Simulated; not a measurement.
# SiC (6H silicon carbide): the structure under pressure, part 3 of 4

The task, for SiC (6H silicon carbide): follow the structure under pressure.

DFT PBE, scalar-relativistic, plane waves, PAW.

### Step 4. Relaxing cell and atoms: 40 GPa

It takes the final geometry of step 3.

Contents of input.yaml:

```yaml
crystal:
  lattice:
    - [3.0137402084, 0.0, 0.0]
    - [-1.5068701042, 2.6099755809, 0.0]
    - [0.0, 0.0, 14.7828569695]
  atoms:
    - { symbol: Si, position: [0.0, 0.0, -1.0587e-06] }
    - { symbol: C, position: [0.0, 0.0, 0.1252992015] }
    - { symbol: Si, position: [0.3333333333, 0.6666666667, 0.1666598532] }
    - { symbol: C, position: [0.3333333333, 0.6666666667, 0.2916771147] }
    - { symbol: Si, position: [0.6666666667, 0.3333333333, 0.3331739081] }
    - { symbol: C, position: [0.6666666667, 0.3333333333, 0.4581909812] }
    - { symbol: Si, position: [0.0, 0.0, 0.4999989413] }
    - { symbol: C, position: [0.0, 0.0, 0.6252992015] }
    - { symbol: Si, position: [0.6666666667, 0.3333333333, 0.6666598532] }
    - { symbol: C, position: [0.6666666667, 0.3333333333, 0.7916771147] }
    - { symbol: Si, position: [0.3333333333, 0.6666666667, 0.8331739081] }
    - { symbol: C, position: [0.3333333333, 0.6666666667, 0.9581909812] }
scf:
  occupations: { method: fixed }
output:
  forces: true
  stress: true
  eigenvalues: true
hamiltonian:
  xc: pbe
kpoints:
  mp_grid: { grid: [8, 8, 2] }
basis:
  ecutwfc: 600
relax:
  f_tol: 0.002
  max_steps: 60
  cell: { stress_tol: 0.05, p_target: 40.0 }
```

On the command line:

```bash
dft run input.yaml --threads 4 --pin off --max-ram 9216MiB --backend cpu --events-out ev --progress --plain --runs-dir out
```

Standard output:

```text
Warning: RAYON_NUM_THREADS=4 ignored (pool sized by the plan → 4); use --threads N
Engine: dft, x86_64-unknown-linux-gnu
Pseudopotentials: kind: paw
Pseudopotential: Si, paw, valence charge 4, recommended cutoff 420 eV (normal), Si.paw
Pseudopotential: C, paw, valence charge 4, recommended cutoff 420 eV (normal), C.paw
Functional definition: PBE
  parameter kappa = 0.804
  parameter beta = 0.06672455060314922
  exchange = pbe_x(kappa = kappa, mu = beta*pi^2/3)
  correlation = pbe_c(beta = beta)
Crystal: 12 atoms, lattice volume = 116.279 Å³
Basis set: ecut = 600 eV, 3851 PW (Γ), exchange–correlation on 50×50×240 points (8 copies of the dense FFT grid, shifted against one another)
Bands: 36, of which v1, the nominal top of the filled ones, is band 24 counted from 1 (23 counted from 0)
Symmetry: 12 space group operations
Space group: P63mc (ITA 186), of the structure as read, at distance tolerance 4.9e-5 Å
k-points: 20 of 128
Non-local potential: Si, projectors of the file, l = 0: 2, l = 1: 2, l = 2: 2
Non-local potential: C, projectors of the file, l = 0: 2, l = 1: 2, l = 2: 1
PAW form: soft (Blöchl's): semilocal exchange-correlation on the pseudo side does not see the compensation charge
PAW one-centre angular grid: Si, 110 points (default); XC on 64 Gauss nodes
PAW one-centre angular grid: C, 110 points (default); XC on 64 Gauss nodes
Initial density: superposition of atomic densities (neutral atoms: chi_scale 0, normalization atom), corrected by the library's trained network
Initial wavefunctions: pseudopotential atomic-orbital guess
Functional: x = pbe(κ = 0.804, μ = 0.2195149727645171), c = pbe(β = 0.06672455060314922)
SCF iter   1: F=—  HF=-5322.418552 eV  |F-HF|=—  |Δ(HF+E_count)|=         —  Δρ=2.19e-3  dr2=4.98e-3  ethr=1.77e-3  ⟨swp⟩=4.9  Hψ=2958  notcnv=0  defer=194
preconditioner: auto → none  [insulator: Δε(μ)=1.991 eV  Ē_g=12.456 eV  n_scr=10 (ndim 8)  ℏωp=23.9 eV  f_vac=0.000  ε∞_Penn≈4.7]
SCF iter   2: F=—  HF=-5322.418280 eV  |F-HF|=—  |Δ(HF+E_count)|=   2.73e-4  Δρ=9.40e-4  dr2=8.57e-4  ethr=1.04e-5  ⟨swp⟩=2.6  Hψ=1358  notcnv=0  defer=200
SCF iter   3: F=—  HF=-5322.418411 eV  |F-HF|=—  |Δ(HF+E_count)|=   1.31e-4  Δρ=4.78e-4  dr2=3.67e-4  ethr=1.79e-6  ⟨swp⟩=2.2  Hψ=1047  notcnv=0  defer=200
SCF iter   4: F=—  HF=-5322.418424 eV  |F-HF|=—  |Δ(HF+E_count)|=   1.31e-5  Δρ=2.49e-4  dr2=3.36e-5  ethr=7.64e-7  ⟨swp⟩=2.0  Hψ=856  notcnv=0  defer=192
SCF iter   5: F=—  HF=-5322.418504 eV  |F-HF|=—  |Δ(HF+E_count)|=   8.00e-5  Δρ=7.99e-5  dr2=2.89e-6  ethr=7.01e-8  ⟨swp⟩=2.9  Hψ=1166  notcnv=0  defer=160
SCF iter   6: F=—  HF=-5322.418509 eV  |F-HF|=—  |Δ(HF+E_count)|=   5.04e-6  Δρ=1.68e-5  dr2=3.57e-7  ethr=6.02e-9  ⟨swp⟩=2.0  Hψ=1043  notcnv=0  defer=160
SCF iter   7: F=-5322.418509 eV  HF=-5322.418509 eV  |F-HF|=2.83e-9  |Δ(HF+E_count)|=   2.32e-7  Δρ=5.79e-6  dr2=4.57e-8  ethr=2.08e-10  ⟨swp⟩=14.4  Hψ=4557  notcnv=0
SCF 1 converged in 7 iterations: F = -5322.418509 eV  dr2 = 4.57e-8
relax step   1: F+E_penalty+E_count = -5322.41850935 eV  Δ(F+E_penalty+E_count) = +0.000e0 eV  max|allowed force component| = 1.032e-3 eV/Å  Δτ_max = 0.0000 Å  P = +19.965 GPa  Ω = 116.279 Å³  (7 SCF iters, dr2 threshold 1.00e-7 eV, accepted)
Crystal: 12 atoms, lattice volume = 111.607 Å³
Basis set: ecut = 600 eV, 3665 PW (Γ), exchange–correlation on 50×50×240 points (8 copies of the dense FFT grid, shifted against one another)
Initial density: handed on by an earlier stage of this run
Initial wavefunctions: those handed on with the density
iter 1 solved again at ethr=3.44e-4 eV; its pass at ethr=3.10e-3 eV (dr2=1.65e-1 eV) is discarded
SCF iter   1: F=—  HF=-5321.711292 eV  |F-HF|=—  |Δ(HF+E_count)|=         —  Δρ=1.13e-2  dr2=1.66e-1  ethr=3.44e-4  ⟨swp⟩=1.0  Hψ=2662  notcnv=0  defer=170
preconditioner: auto → none  [insulator: Δε(μ)=2.116 eV  Ē_g=12.802 eV  n_scr=10 (ndim 8)  ℏωp=24.4 eV  f_vac=0.000  ε∞_Penn≈4.6]
SCF iter   2: F=—  HF=-5321.658743 eV  |F-HF|=—  |Δ(HF+E_count)|=   5.25e-2  Δρ=2.30e-3  dr2=4.30e-3  ethr=3.44e-4  ⟨swp⟩=2.0  Hψ=1089  notcnv=0  defer=200
SCF iter   3: F=—  HF=-5321.657414 eV  |F-HF|=—  |Δ(HF+E_count)|=   1.33e-3  Δρ=7.68e-4  dr2=5.41e-4  ethr=8.96e-6  ⟨swp⟩=2.0  Hψ=1005  notcnv=0  defer=200
SCF iter   4: F=—  HF=-5321.657440 eV  |F-HF|=—  |Δ(HF+E_count)|=   2.60e-5  Δρ=1.77e-4  dr2=1.14e-4  ethr=1.13e-6  ⟨swp⟩=2.5  Hψ=1007  notcnv=0  defer=187
SCF iter   5: F=—  HF=-5321.657418 eV  |F-HF|=—  |Δ(HF+E_count)|=   2.18e-5  Δρ=7.42e-5  dr2=4.39e-6  ethr=2.38e-7  ⟨swp⟩=2.1  Hψ=867  notcnv=0  defer=179
SCF iter   6: F=-5321.657420 eV  HF=-5321.657420 eV  |F-HF|=5.41e-8  |Δ(HF+E_count)|=   2.07e-6  Δρ=1.03e-5  dr2=6.06e-8  ethr=2.50e-9  ⟨swp⟩=13.9  Hψ=4776  notcnv=0
SCF 2 converged in 6 iterations: F = -5321.657420 eV  dr2 = 6.06e-8
relax step   2: F+E_penalty+E_count = -5321.65742043 eV  Δ(F+E_penalty+E_count) = +7.611e-1 eV  max|allowed force component| = 9.531e-3 eV/Å  Δτ_max = 0.0002 Å  P = +32.653 GPa  Ω = 111.607 Å³  energy of the carried Pulay correction = +4.599e-4 eV  (6 SCF iters, dr2 threshold 1.20e-6 eV, accepted)
Crystal: 12 atoms, lattice volume = 109.069 Å³
Basis set: ecut = 600 eV, 3615 PW (Γ), exchange–correlation on 50×50×240 points (8 copies of the dense FFT grid, shifted against one another)
iter 1 solved again at ethr=1.13e-4 eV; its pass at ethr=3.10e-3 eV (dr2=5.40e-2 eV) is discarded
SCF iter   1: F=—  HF=-5321.096554 eV  |F-HF|=—  |Δ(HF+E_count)|=         —  Δρ=6.59e-3  dr2=5.46e-2  ethr=1.13e-4  ⟨swp⟩=1.0  Hψ=2640  notcnv=0  defer=194
preconditioner: auto → none  [insulator: Δε(μ)=2.058 eV  Ē_g=12.945 eV  n_scr=10 (ndim 8)  ℏωp=24.6 eV  f_vac=0.000  ε∞_Penn≈4.6]
SCF iter   2: F=—  HF=-5321.079111 eV  |F-HF|=—  |Δ(HF+E_count)|=   1.74e-2  Δρ=1.28e-3  dr2=1.26e-3  ethr=1.13e-4  ⟨swp⟩=2.0  Hψ=1091  notcnv=0  defer=200
SCF iter   3: F=—  HF=-5321.078727 eV  |F-HF|=—  |Δ(HF+E_count)|=   3.84e-4  Δρ=4.40e-4  dr2=1.72e-4  ethr=2.63e-6  ⟨swp⟩=2.0  Hψ=946  notcnv=0  defer=200
SCF iter   4: F=—  HF=-5321.078818 eV  |F-HF|=—  |Δ(HF+E_count)|=   9.09e-5  Δρ=1.43e-4  dr2=9.09e-5  ethr=3.59e-7  ⟨swp⟩=2.6  Hψ=998  notcnv=0  defer=149
SCF iter   5: F=-5321.078799 eV  HF=-5321.078798 eV  |F-HF|=7.54e-7  |Δ(HF+E_count)|=   1.98e-5  Δρ=4.68e-5  dr2=1.16e-6  ethr=2.50e-9  ⟨swp⟩=12.8  Hψ=5211  notcnv=0
SCF 3 converged in 5 iterations: F = -5321.078799 eV  dr2 = 1.16e-6
relax step   3: F+E_penalty+E_count = -5321.07879910 eV  Δ(F+E_penalty+E_count) = +5.786e-1 eV  max|allowed force component| = 4.478e-3 eV/Å  Δτ_max = 0.0004 Å  P = +40.591 GPa  Ω = 109.069 Å³  energy of the carried Pulay correction = +7.234e-4 eV  (5 SCF iters, dr2 threshold 1.20e-6 eV, accepted)
Crystal: 12 atoms, lattice volume = 109.254 Å³
iter 1 solved again at ethr=6.45e-7 eV; its pass at ethr=3.10e-3 eV (dr2=3.10e-4 eV) is discarded
SCF iter   1: F=—  HF=-5321.125293 eV  |F-HF|=—  |Δ(HF+E_count)|=         —  Δρ=4.96e-4  dr2=2.98e-4  ethr=6.45e-7  ⟨swp⟩=1.1  Hψ=2243  notcnv=0  defer=150
preconditioner: auto → none  [insulator: Δε(μ)=1.984 eV  Ē_g=12.893 eV  n_scr=10 (ndim 8)  ℏωp=24.6 eV  f_vac=0.000  ε∞_Penn≈4.6]
SCF iter   2: F=—  HF=-5321.125258 eV  |F-HF|=—  |Δ(HF+E_count)|=   3.49e-5  Δρ=8.64e-5  dr2=6.10e-6  ethr=6.22e-7  ⟨swp⟩=2.0  Hψ=1051  notcnv=0  defer=152
SCF iter   3: F=-5321.125256 eV  HF=-5321.125256 eV  |F-HF|=4.04e-7  |Δ(HF+E_count)|=   2.34e-6  Δρ=2.83e-5  dr2=7.12e-7  ethr=2.00e-9  ⟨swp⟩=10.4  Hψ=4214  notcnv=0
SCF 4 converged in 3 iterations: F = -5321.125256 eV  dr2 = 7.12e-7
relax step   4: F+E_penalty+E_count = -5321.12525565 eV  Δ(F+E_penalty+E_count) = -4.646e-2 eV  max|allowed force component| = 1.795e-3 eV/Å  Δτ_max = 0.0001 Å  P = +39.985 GPa  Ω = 109.254 Å³  energy of the carried Pulay correction = +7.038e-4 eV  (3 SCF iters, dr2 threshold 9.61e-7 eV, accepted)
Basis set: ecut = 600 eV, 3615 PW (Γ), exchange–correlation on 48×48×240 points (8 copies of the dense FFT grid, shifted against one another)
Initial wavefunctions: pseudopotential atomic-orbital guess (no wavefunctions were taken with the density)
iter 1 solved again at ethr=7.29e-8 eV; its pass at ethr=3.10e-3 eV (dr2=3.50e-5 eV) is discarded
SCF iter   1: F=—  HF=-5321.124404 eV  |F-HF|=—  |Δ(HF+E_count)|=         —  Δρ=6.57e-5  dr2=1.02e-6  ethr=7.29e-8  ⟨swp⟩=3.7  Hψ=4871  notcnv=0  defer=200
preconditioner: auto → none  [insulator: Δε(μ)=1.989 eV  Ē_g=12.930 eV  n_scr=10 (ndim 8)  ℏωp=24.6 eV  f_vac=0.000  ε∞_Penn≈4.6]
SCF iter   2: F=—  HF=-5321.124488 eV  |F-HF|=—  |Δ(HF+E_count)|=   8.49e-5  Δρ=3.26e-5  dr2=2.19e-7  ethr=2.13e-9  ⟨swp⟩=2.6  Hψ=1045  notcnv=0  defer=191
SCF iter   3: F=—  HF=-5321.124489 eV  |F-HF|=—  |Δ(HF+E_count)|=   5.44e-7  Δρ=6.09e-6  dr2=1.77e-7  ethr=4.55e-10  ⟨swp⟩=2.0  Hψ=999  notcnv=0  defer=191
SCF iter   4: F=—  HF=-5321.124489 eV  |F-HF|=—  |Δ(HF+E_count)|=   4.04e-8  Δρ=2.41e-6  dr2=1.15e-9  ethr=3.68e-10  ⟨swp⟩=2.0  Hψ=850  notcnv=0  defer=191
SCF iter   5: F=-5321.124489 eV  HF=-5321.124489 eV  |F-HF|=9.09e-11  |Δ(HF+E_count)|=   3.50e-9  Δρ=4.61e-7  dr2=6.85e-11  ethr=1.00e-12  ⟨swp⟩=14.8  Hψ=4789  notcnv=0
SCF 5 converged in 5 iterations: F = -5321.124489 eV  dr2 = 6.85e-11
relax step   5: F+E_penalty+E_count = -5321.12448897 eV  Δ(F+E_penalty+E_count) = +7.667e-4 eV  max|allowed force component| = 1.780e-3 eV/Å  Δτ_max = 0.0000 Å  P = +39.986 GPa  Ω = 109.254 Å³  stress off target by 1.62e-2 GPa  SCF on the basis re-selected at this cell (its energy is not comparable with the rows above)  (5 SCF iters)
basis re-selected at this cell: Δ(F+E_penalty+E_count) = +7.667e-4 eV, ΔP = +0.001 GPa vs the last step (what re-selecting the basis moved, of the pressure what is left beyond the Pulay correction that the steps carried, after the strain that the cell walked since its last selection, with what the two solves' SCF thresholds leave and, on support functions, any second-order correction that the steps lacked; it is no measure of the basis error at this ecutwfc). The dense FFT grid was sized anew with the basis: this SCF ran on 24×24×120 points, the steps before it on 25×25×120, so part of this shift can come from that change (see relax.cell in the input reference). This SCF's stress stands 1.62e-2 GPa from its target on what of the cell is left free (relax.cell.stress_tol is 5.00e-2 GPa) and its largest allowed force component is 1.78e-3 eV/Å (relax.f_tol is 2.00e-3 eV/Å): within both
SCF converged after 5 iterations
Free energy (F): -5321.124489 eV
Harris-Foulkes:  -5321.124489 eV  (|F-HF|=9.09e-11)
Internal energy: -5321.124489 eV  (E = F + TS)
E sigma→0 (E₀):  -5321.124489 eV
Fermi energy:    11.215266 eV
--- Per-component energies (eV) ---
  E_band       = 236.689976
  E_kinetic    = 858.302692
  E_local      = -581.950179  (includes V_loc(G=0)·N_el)
  E_nonlocal   = 322.631750
  E_hartree    = 185.934464
  E_xc         = -647.388198
  E_vxc        = -674.842241  (∫ρ·V_xc dr)
  E_paw        = -3676.439673  (= ΣΔE_a)
  E_vpaw       = -59.321092  (= ΣTr[D̂ρ^β])
  E_aug_tail   = 0.000018  (compensation charges beyond the density's cutoff)
  E_ewald      = -1782.215363
  E_smearing   = -0.000000  (= −TS)
  E_closure    = -0.000000  (closes the sum)
  Σ components = -5321.124489   (vs F -5321.124489, Δ=0.00e0)
--- Forces (eV/Å), atoms counted from 1 ---
  atom   1  Si    -0.00000000     0.00000000    -0.00129399
  atom   2  C      0.00000000    -0.00000000     0.00153290
  atom   3  Si     0.00000000    -0.00000000    -0.00177942
  atom   4  C     -0.00000000     0.00000000     0.00169038
  atom   5  Si     0.00000000    -0.00000000    -0.00134290
  atom   6  C     -0.00000000     0.00000000     0.00119489
  atom   7  Si     0.00000000    -0.00000000    -0.00129399
  atom   8  C     -0.00000000     0.00000000     0.00153290
  atom   9  Si    -0.00000000     0.00000000    -0.00177942
  atom  10  C      0.00000000    -0.00000000     0.00169038
  atom  11  Si    -0.00000000     0.00000000    -0.00134290
  atom  12  C      0.00000000    -0.00000000     0.00119489
  max |Σ_I F_I| component: 3.70e-6 eV/Å
--- Stress (GPa, compression-positive) ---
       39.983771      -0.000000      -0.000000
       -0.000000      39.983771      -0.000000
       -0.000000      -0.000000      39.990707
  P = ⅓ Tr σ = 39.9861 GPa (399.861 kbar)
--- Band table (eV; the first three rows and the last of 20) ---
  k-point 0: bands = ["-5.2859", "-4.7108", "-4.6666", "-2.9971", "-2.9673", "-1.2120", "1.8852", "4.5597", "4.6008", "8.6949", "8.7258", "10.0320", "10.0320", "10.2196", "10.2196", "10.3475", "10.3475", "10.8220", "10.8220", "10.9086", "10.9086", "11.1839", "11.2153", "11.2153", "17.5357", "17.6848", "18.1532", "18.6341", "18.8293", "18.8293", "18.9756", "19.0106", "19.1145", "19.1145", "19.4572", "19.4572"]
  k-point 1: bands = ["-5.1359", "-5.1359", "-3.9587", "-3.9587", "-1.8777", "-1.8777", "2.7864", "2.7864", "6.6404", "6.6404", "10.0927", "10.0927", "10.0927", "10.0927", "10.4416", "10.4416", "10.5620", "10.5620", "10.5620", "10.5620", "11.1178", "11.1178", "11.1178", "11.1178", "17.5963", "17.5963", "18.3635", "18.3635", "18.9299", "18.9299", "18.9299", "18.9299", "19.1782", "19.1782", "19.5523", "19.5523"]
  k-point 2: bands = ["-4.9867", "-4.4158", "-4.3705", "-2.7163", "-2.6860", "-0.9631", "2.1695", "4.7595", "4.8025", "8.4493", "8.5507", "8.6049", "9.0319", "9.1072", "9.4949", "9.7953", "9.8719", "9.8832", "9.9581", "10.3233", "10.5998", "10.6527", "11.0129", "11.1089", "17.0313", "17.4619", "17.5416", "18.2141", "18.6369", "18.9115", "19.1321", "19.4576", "19.5464", "19.5563", "19.5943", "19.7539"]
  k-point 19: bands = ["-0.5697", "-0.5697", "-0.1770", "-0.1770", "0.2544", "0.2544", "2.9466", "2.9466", "3.6762", "3.6762", "4.0598", "4.0598", "5.1245", "5.1245", "5.5972", "5.5972", "6.6114", "6.6114", "7.6496", "7.6496", "8.3534", "8.3534", "9.1064", "9.1064", "14.9239", "14.9239", "15.7079", "15.7079", "17.5205", "17.5205", "18.7820", "18.7820", "20.1707", "20.1707", "21.0151", "21.0151"]
--- Relaxed structure (4 steps of the walk, 4 accepted, 1 SCFs on fresh bases) ---
  F+E_penalty+E_count = -5321.12448897 eV   max|allowed force component| = 1.780e-3 eV/Å   (the final SCF, on the basis selected at the relaxed cell)
  cell:  # Å, volume = 109.2541 Å³
    - [2.952085620355707, 4.7567034729050084e-33, -7.927839121508346e-34]
    - [-1.4760428101778535, 2.556581141374786, -1.9904110302731195e-18]
    - [-1.555490569271831e-33, -1.1273653970740751e-17, 14.476017874168454]
  atoms:
    - { symbol: Si, position: [1.3966318430334816e-21, 2.793263686068321e-21, 2.5593374897333454e-5] }
    - { symbol: C, position: [-5.758513898160903e-24, -1.1517027798055143e-23, 0.125299091609663] }
    - { symbol: Si, position: [0.33333333333333326, 0.6666666666666665, 0.16663028037628516] }
    - { symbol: C, position: [0.33333333333333326, 0.6666666666666665, 0.291672962468319] }
    - { symbol: Si, position: [0.6666666666666665, 0.33333333333333326, 0.3331629137090702] }
    - { symbol: C, position: [0.6666666666666665, 0.33333333333333326, 0.45820915846176546] }
    - { symbol: Si, position: [1.3966318430235721e-21, 2.793263686048685e-21, 0.5000255933748974] }
    - { symbol: C, position: [-5.758513912172043e-24, -1.1517027824344086e-23, 0.625299091609663] }
    - { symbol: Si, position: [0.6666666666666665, 0.33333333333333326, 0.6666302803762852] }
    - { symbol: C, position: [0.6666666666666665, 0.33333333333333326, 0.791672962468319] }
    - { symbol: Si, position: [0.33333333333333326, 0.6666666666666665, 0.8331629137090704] }
    - { symbol: C, position: [0.33333333333333326, 0.6666666666666665, 0.9582091584617656] }
```

Wall time 14 s (4 threads of Intel Xeon Platinum 8259CL at 2.50GHz (Skylake/Cascade Lake), shared host); peak memory 0.59 GiB.

The steps of the relaxation:

| step | energy from step 1 (eV/cell) | largest force component (eV/Å) | pressure (GPa) | volume (Å³) |
| --- | --- | --- | --- | --- |
| 1 | 0.0000 | 0.0010 | 19.97 | 116.28 |
| 2 | 0.7611 | 0.0095 | 32.65 | 111.61 |
| 3 | 1.3397 | 0.0045 | 40.59 | 109.07 |
| 4 | 1.2933 | 0.0018 | 39.99 | 109.25 |
| 5 | 1.2940 | 0.0018 | 39.99 | 109.25 |

Step 1 is the start. Step 5 repeats the geometry before it on a plane-wave basis chosen anew for that cell, so its energy need not be comparable with the rows above.

«Before» is this run's own start.

|  | before | after | change |
| --- | --- | --- | --- |
| a (Å) | 3.014 | 2.952 | -2.0 % |
| b (Å) | 3.014 | 2.952 | -2.0 % |
| c (Å) | 14.783 | 14.476 | -2.1 % |
| volume (Å³/atom) | 9.69 | 9.10 | -6.0 % |
| shortest distance (Å) | 1.844 | 1.806 | -2.1 % |
| space group (0.01 Å) | P6_3mc | P6_3mc | same |

Forces and stress were held to the start's 12 operations: a distortion of lower symmetry was not tested.

[end of part 3 of 4]
